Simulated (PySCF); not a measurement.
# One shape, several levels: As2 (SMILES [As]#[As])

We compute a comparison of 6 runs (B3LYP/cc-pVDZ, B3LYP/aug-cc-pVDZ, B3LYP/cc-pVTZ, B3LYP/aug-cc-pVTZ, B3LYP/cc-pVQZ, B3LYP/aug-cc-pVQZ) of As2. 

The calculation is run with PySCF 2.14.0.

**Experimental background.**

The values describe the free arsenic dimer and come from reference works. For the ground state, X ¹Σg⁺, the compiled equilibrium bond length is 2.103 Å [1] and the compiled harmonic frequency ωe is 429.6 cm⁻¹ [1]. Both refer to the minimum of the potential curve, so a computed bond length and harmonic frequency can be set directly beside them.

The dissociation energy is given as 3.96 eV [1], 91 kcal/mol [3] and 91.6 kcal/mol [4], the last being an old compiled value. The three agree to within 1 kcal/mol, but reference works often draw on the same measurements, so this need not be independent confirmation. The energy is that of breaking the whole triple bond, and the separated atoms have to be computed in their spin-polarised quartet ground state.

The first ionisation potential is compiled as 9.69 eV [2]. It is a difference in total energy between cation and molecule, not an orbital energy.

The enthalpy of formation of the gas from the elements is listed as 53.30 kcal/mol at 0 K [5] and 53.1 kcal/mol at 298.15 K [5]. These are old values and later evaluations are lower, so neither is a sound benchmark. The comparison would also test the description of solid arsenic, the reference state, as much as that of the molecule.

Sources

[1] a printed reference work, on molecular orbitals and spectroscopic parameters of dimers
[2] a printed reference work, on ionic radii, ionisation potentials and electron affinities
[3] a printed reference work, on polar covalent bond energies of small molecules
[4] a printed reference work, on covalent bond energies and electronegativity of elements
[5] a printed reference work, on standard thermochemical data for arsenic and barium compounds

This is context; the session makes no direct comparison.

### 1 Starting point

As2 has 2 atoms, charge 0, and is taken as a singlet. As SMILES, `[As]#[As]`. The coordinates come from a PBE0-D4/def2-TZVP relaxation.

Bond lengths: As1–As2 2.089 Å.

### 2 The charge distribution at B3LYP/cc-pVDZ (run 1)

The input, run.py:

```python
# As2
import numpy
from pyscf import gto, scf, dft, lo

molecule = gto.M(
    atom='''
As     0.000000     0.000000     0.004687
As     0.000000     0.000000     3.952343
''',
    charge=0,
    unit='bohr',
    max_memory=1860,
    verbose=3,
    spin=0,
    basis='cc-pvdz',
)

calc0 = dft.RKS(molecule)
calc0.xc = 'b3lyp'
calc0.grids.level = 4
calc0.conv_tol = 1e-10
calc0.kernel()
if not calc0.converged:
    calc0 = calc0.newton().run(calc0.mo_coeff, calc0.mo_occ)

etot = calc0.e_tot
print(f'total energy: {etot:.8f} hartree')
calc0.analyze()
quad = calc0.quad_moment()
occ = calc0.mo_coeff[:, calc0.mo_occ > 0]
iaos = lo.vec_lowdin(lo.iao.iao(molecule, occ), calc0.get_ovlp())
c = iaos.T @ calc0.get_ovlp() @ occ
pop_iao, q_iao = scf.hf.mulliken_pop(lo.iao.reference_mol(molecule), (c * calc0.mo_occ[calc0.mo_occ > 0]) @ c.T, numpy.eye(c.shape[0]), verbose=0)
print('IAO charges', numpy.round(q_iao, 4))
```

Started as:

```console
$ OMP_NUM_THREADS=1 python run.py
```

The log of the run:

```text
converged SCF energy = -4471.78822949418
total energy: -4471.78822949 hartree
**** MO energy ****
MO #1   energy= -425.902885105664  occ= 2
MO #2   energy= -425.902883817831  occ= 2
MO #3   energy= -53.8875928257579  occ= 2
MO #4   energy= -53.8875922933104  occ= 2
MO #5   energy= -48.1762960094931  occ= 2
MO #6   energy= -48.1762960094931  occ= 2
MO #7   energy= -48.1762949566473  occ= 2
MO #8   energy= -48.1762949566473  occ= 2
MO #9   energy= -48.1746165946791  occ= 2
MO #10  energy= -48.1746113974418  occ= 2
MO #11  energy= -7.02292498847159  occ= 2
MO #12  energy= -7.02281788335369  occ= 2
MO #13  energy= -5.08004960399631  occ= 2
MO #14  energy= -5.08004960399628  occ= 2
MO #15  energy= -5.07994153283424  occ= 2
MO #16  energy= -5.07994153283422  occ= 2
MO #17  energy= -5.07693378790086  occ= 2
MO #18  energy= -5.07563577037961  occ= 2
MO #19  energy= -1.66967637045056  occ= 2
MO #20  energy= -1.6645968734776   occ= 2
MO #21  energy= -1.66459683479637  occ= 2
MO #22  energy= -1.66428662402893  occ= 2
MO #23  energy= -1.66428662402892  occ= 2
MO #24  energy= -1.66386749416737  occ= 2
MO #25  energy= -1.66386745603152  occ= 2
MO #26  energy= -1.65864656920058  occ= 2
MO #27  energy= -1.65864656920057  occ= 2
MO #28  energy= -1.65459819707077  occ= 2
MO #29  energy= -0.665702094045952 occ= 2
MO #30  energy= -0.478086482814945 occ= 2
MO #31  energy= -0.27595557107506  occ= 2
MO #32  energy= -0.262380219073088 occ= 2
MO #33  energy= -0.26238021907308  occ= 2
MO #34  energy= -0.097828636038515 occ= 0
MO #35  energy= -0.0978286360385146 occ= 0
MO #36  energy= 0.0546859100556412 occ= 0
MO #37  energy= 0.233322699479344  occ= 0
MO #38  energy= 0.322207012033066  occ= 0
MO #39  energy= 0.332264249349919  occ= 0
MO #40  energy= 0.332264249349921  occ= 0
MO #41  energy= 0.367449195579001  occ= 0
MO #42  energy= 0.407836297108597  occ= 0
MO #43  energy= 0.407836403437108  occ= 0
MO #44  energy= 0.413715894411615  occ= 0
MO #45  energy= 0.413715894411634  occ= 0
MO #46  energy= 0.425210592562916  occ= 0
MO #47  energy= 0.425210592562942  occ= 0
MO #48  energy= 0.514324480959711  occ= 0
MO #49  energy= 0.532514882688075  occ= 0
MO #50  energy= 0.53251498794229   occ= 0
MO #51  energy= 0.728810940505511  occ= 0
MO #52  energy= 0.755274374958292  occ= 0
MO #53  energy= 0.755274374958396  occ= 0
MO #54  energy= 1.07477766895548   occ= 0
 ** Mulliken atomic charges  **
charge of    0As =     -0.00000
charge of    1As =      0.00000
Dipole moment(X, Y, Z, Debye): -0.00000,  0.00000,  0.00000
Traceless quadrupole moment (Debye*A):

IAO charges [-0.  0.]
```

Wall time 6 s (1 thread of Arm Neoverse V1, shared host); peak memory 0.26 GiB.

Atomic charges (e):

| atom | Mulliken | IAO |
| --- | --- | --- |
| As1 | -0.000 | -0.000 |
| As2 | +0.000 | +0.000 |

### 3 Energy and one-electron properties at B3LYP/aug-cc-pVDZ (run 2)

The input, calc.py:

```python
import numpy
from pyscf import gto, scf, dft, lo

mol = gto.M(
    atom='''
As   0.000000   0.000000   0.002480
As   0.000000   0.000000   2.091490
''',
    max_memory=1860,
    charge=0,
    spin=0,
    basis='aug-cc-pvdz',
    verbose=3,
)

ks = dft.RKS(mol, xc='b3lyp')
ks.grids.level = 4
ks.conv_tol = 1e-10
ks.kernel()
if not ks.converged:
    ks = ks.newton().run(ks.mo_coeff, ks.mo_occ)

e_final = ks.e_tot
print('E(%s) = %.9f' % ('B3LYP', e_final))
dip = ks.dip_moment()
pop, q = ks.mulliken_pop()
quad = ks.quad_moment()
occ = ks.mo_coeff[:, ks.mo_occ > 0]
iaos = lo.vec_lowdin(lo.iao.iao(mol, occ), ks.get_ovlp())
c = iaos.T @ ks.get_ovlp() @ occ
pop_iao, q_iao = scf.hf.mulliken_pop(lo.iao.reference_mol(mol), (c * ks.mo_occ[ks.mo_occ > 0]) @ c.T, numpy.eye(c.shape[0]), verbose=0)
print('IAO charges', numpy.round(q_iao, 4))
```

Started as:

```console
$ OMP_NUM_THREADS=1 python calc.py
```

The log of the run:

```text
converged SCF energy = -4471.79202989505
E(B3LYP) = -4471.792029895
Dipole moment(X, Y, Z, Debye):  0.00000, -0.00000, -0.00000
 ** Mulliken pop  **
pop of  0 As 1s           2.00002
pop of  0 As 2s           2.00033
pop of  0 As 3s           2.03294
pop of  0 As 4s           1.12396
pop of  0 As 5s           0.74517
pop of  0 As 6s           0.04930
pop of  0 As 2px          1.99998
pop of  0 As 2py          1.99998
pop of  0 As 2pz          1.99998
pop of  0 As 3px          2.00286
pop of  0 As 3py          2.00286
pop of  0 As 3pz          2.00373
pop of  0 As 4px          0.46093
pop of  0 As 4py          0.46093
pop of  0 As 4pz          0.67495
pop of  0 As 5px          0.48269
pop of  0 As 5py          0.48269
pop of  0 As 5pz          0.36088
pop of  0 As 6px          0.02717
pop of  0 As 6py          0.02717
pop of  0 As 6pz         -0.00560
pop of  0 As 3dxy         1.98548
pop of  0 As 3dyz         1.98510
pop of  0 As 3dz^2        1.98482
pop of  0 As 3dxz         1.98510
pop of  0 As 3dx2-y2      1.98547
pop of  0 As 4dxy         0.01407
pop of  0 As 4dyz         0.03307
pop of  0 As 4dz^2        0.03605
pop of  0 As 4dxz         0.03307
pop of  0 As 4dx2-y2      0.01407
pop of  0 As 5dxy         0.00045
pop of  0 As 5dyz         0.00819
pop of  0 As 5dz^2       -0.00653
pop of  0 As 5dxz         0.00819
pop of  0 As 5dx2-y2      0.00045
pop of  1 As 1s           2.00002
pop of  1 As 2s           2.00033
pop of  1 As 3s           2.03294
pop of  1 As 4s           1.12396
pop of  1 As 5s           0.74517
pop of  1 As 6s           0.04930
pop of  1 As 2px          1.99998
pop of  1 As 2py          1.99998
pop of  1 As 2pz          1.99998
pop of  1 As 3px          2.00286
pop of  1 As 3py          2.00286
pop of  1 As 3pz          2.00373
pop of  1 As 4px          0.46093
pop of  1 As 4py          0.46093
pop of  1 As 4pz          0.67495
pop of  1 As 5px          0.48269
pop of  1 As 5py          0.48269
pop of  1 As 5pz          0.36088
pop of  1 As 6px          0.02717
pop of  1 As 6py          0.02717
pop of  1 As 6pz         -0.00560
pop of  1 As 3dxy         1.98548
pop of  1 As 3dyz         1.98510
pop of  1 As 3dz^2        1.98482
pop of  1 As 3dxz         1.98510
pop of  1 As 3dx2-y2      1.98547
pop of  1 As 4dxy         0.01407
pop of  1 As 4dyz         0.03307
pop of  1 As 4dz^2        0.03605
pop of  1 As 4dxz         0.03307
pop of  1 As 4dx2-y2      0.01407
pop of  1 As 5dxy         0.00045
pop of  1 As 5dyz         0.00819
pop of  1 As 5dz^2       -0.00653
pop of  1 As 5dxz         0.00819
pop of  1 As 5dx2-y2      0.00045
 ** Mulliken atomic charges  **
charge of    0As =      0.00000
charge of    1As =     -0.00000
Traceless quadrupole moment (Debye*A):

IAO charges [ 0. -0.]
```

It took 7.2 s on 1 thread of Arm Neoverse V1, shared host; peak memory 0.31 GiB.

Atomic charges (e):

| atom | Mulliken | IAO |
| --- | --- | --- |
| As1 | +0.000 | +0.000 |
| As2 | -0.000 | -0.000 |

Runs 3 to 5 aren't shown in full; the table further down has their settings and results.

### 4 The charge distribution at B3LYP/aug-cc-pVQZ (run 6)

The input, job.py:

```python
import numpy
from pyscf import gto, scf, dft, lo

system = gto.M(
    atom='''
As     0.000000     0.000000     0.002480
As     0.000000     0.000000     2.091490
''',
    basis='aug-cc-pvqz',
    max_memory=1860,
    verbose=3,
    spin=0,
)

mf = dft.RKS(system, xc='b3lyp')
mf.grids.level = 4
mf.conv_tol = 1e-10
mf.kernel()
if not mf.converged:
    mf = mf.newton().run(mf.mo_coeff, mf.mo_occ)

energy = mf.e_tot
print('E = %.10f Eh' % energy)
mf.analyze()
quad = mf.quad_moment()
occ = mf.mo_coeff[:, mf.mo_occ > 0]
iaos = lo.vec_lowdin(lo.iao.iao(system, occ), mf.get_ovlp())
c = iaos.T @ mf.get_ovlp() @ occ
pop_iao, q_iao = scf.hf.mulliken_pop(lo.iao.reference_mol(system), (c * mf.mo_occ[mf.mo_occ > 0]) @ c.T, numpy.eye(c.shape[0]), verbose=0)
print('IAO charges', numpy.round(q_iao, 4))
```

Started as:

```console
$ OMP_NUM_THREADS=1 python job.py
```

The log of the run:

```text
converged SCF energy = -4471.93611068777
[... 12 lines left out ...]
MO #11  energy= -7.009648873399    occ= 2
[... 21 lines left out ...]
MO #33  energy= -0.267843117484469 occ= 2
[... 21 lines left out ...]
MO #55  energy= 0.203304278416794  occ= 0
[... 21 lines left out ...]
MO #77  energy= 0.436984619637702  occ= 0
[... 21 lines left out ...]
MO #99  energy= 0.954039745323044  occ= 0
[... 21 lines left out ...]
MO #121 energy= 1.26656847424003   occ= 0
[... 21 lines left out ...]
MO #143 energy= 2.39981534488041   occ= 0
[... 21 lines left out ...]
MO #165 energy= 2.78040520550092   occ= 0
[... 24 lines left out ...]
Dipole moment(X, Y, Z, Debye):  0.00000,  0.00000,  0.00000
[... 2 lines left out ...]
IAO charges [-0.  0.]
```

Run time: 55 s. Hardware: 1 thread of Arm Neoverse V1, shared host; peak memory 1.7 GiB.

Atomic charges (e):

| atom | Mulliken | IAO |
| --- | --- | --- |
| As1 | +0.000 | -0.000 |
| As2 | -0.000 | +0.000 |

### 5 All runs side by side

| run | level | energy (Eh) | dipole moment (D) | HOMO energy (eV) | LUMO energy (eV) | wall time |
| --- | --- | --- | --- | --- | --- | --- |
| 1 | B3LYP/cc-pVDZ | -4471.788229 | 0.00 | -7.14 | -2.66 | 6 s |
| 2 | B3LYP/aug-cc-pVDZ | -4471.792030 | 0.00 | -7.30 | -2.88 | 7.2 s |
| 3 | B3LYP/cc-pVTZ | -4471.930205 | 0.00 | -7.27 | -2.84 | 12 s |
| 4 | B3LYP/aug-cc-pVTZ | -4471.930822 | 0.00 | -7.29 | -2.88 | 16 s |
| 5 | B3LYP/cc-pVQZ | -4471.935683 | 0.00 | -7.28 | -2.86 | 26 s |
| 6 | B3LYP/aug-cc-pVQZ | -4471.936111 | 0.00 | -7.29 | -2.88 | 55 s |

Convergence of the total energy of singlet As2 with the basis set, against the last point:

| basis set | from the last (mEh) | wall time |
| --- | --- | --- |
| cc-pVDZ | +147.881 | 6 s |
| aug-cc-pVDZ | +144.081 | 7.2 s |
| cc-pVTZ | +5.906 | 12 s |
| aug-cc-pVTZ | +5.289 | 16 s |
| cc-pVQZ | +0.428 | 26 s |
| aug-cc-pVQZ | +0.000 | 55 s |

Convergence of the HOMO energy of singlet As2 with the basis set, against the last point:

| basis set | from the last (eV) | wall time |
| --- | --- | --- |
| cc-pVDZ | +0.1487 | 6 s |
| aug-cc-pVDZ | -0.0108 | 7.2 s |
| cc-pVTZ | +0.0205 | 12 s |
| aug-cc-pVTZ | -0.0055 | 16 s |
| cc-pVQZ | +0.0103 | 26 s |
| aug-cc-pVQZ | +0.0000 | 55 s |

### 6 Results

```
            quantity           value
 run 6: total energy  -4471.93611 Eh
run 6: dipole moment          0.00 D
  run 6: HOMO energy        -7.29 eV
  run 6: LUMO energy        -2.88 eV
run 6: HOMO–LUMO gap         4.41 eV
```

**Reading.** For the total energy of singlet As2 to stay within 10 mEh of the last point, cc-pVTZ is the first point of the series from which all later ones do (12 s against 55 s). For the HOMO energy of singlet As2 to stay within 0.1 eV of the last point, aug-cc-pVDZ is the first point of the series from which all later ones do (7.2 s against 55 s). For the HOMO energy of singlet As2 to stay within 0.02 eV of the last point, aug-cc-pVTZ is the first point of the series from which all later ones do (16 s against 55 s). The HOMO–LUMO gap runs from 4.41 eV (B3LYP/aug-cc-pVQZ) to 4.48 eV (B3LYP/cc-pVDZ). All runs together took 2 min, the longest 55 s.
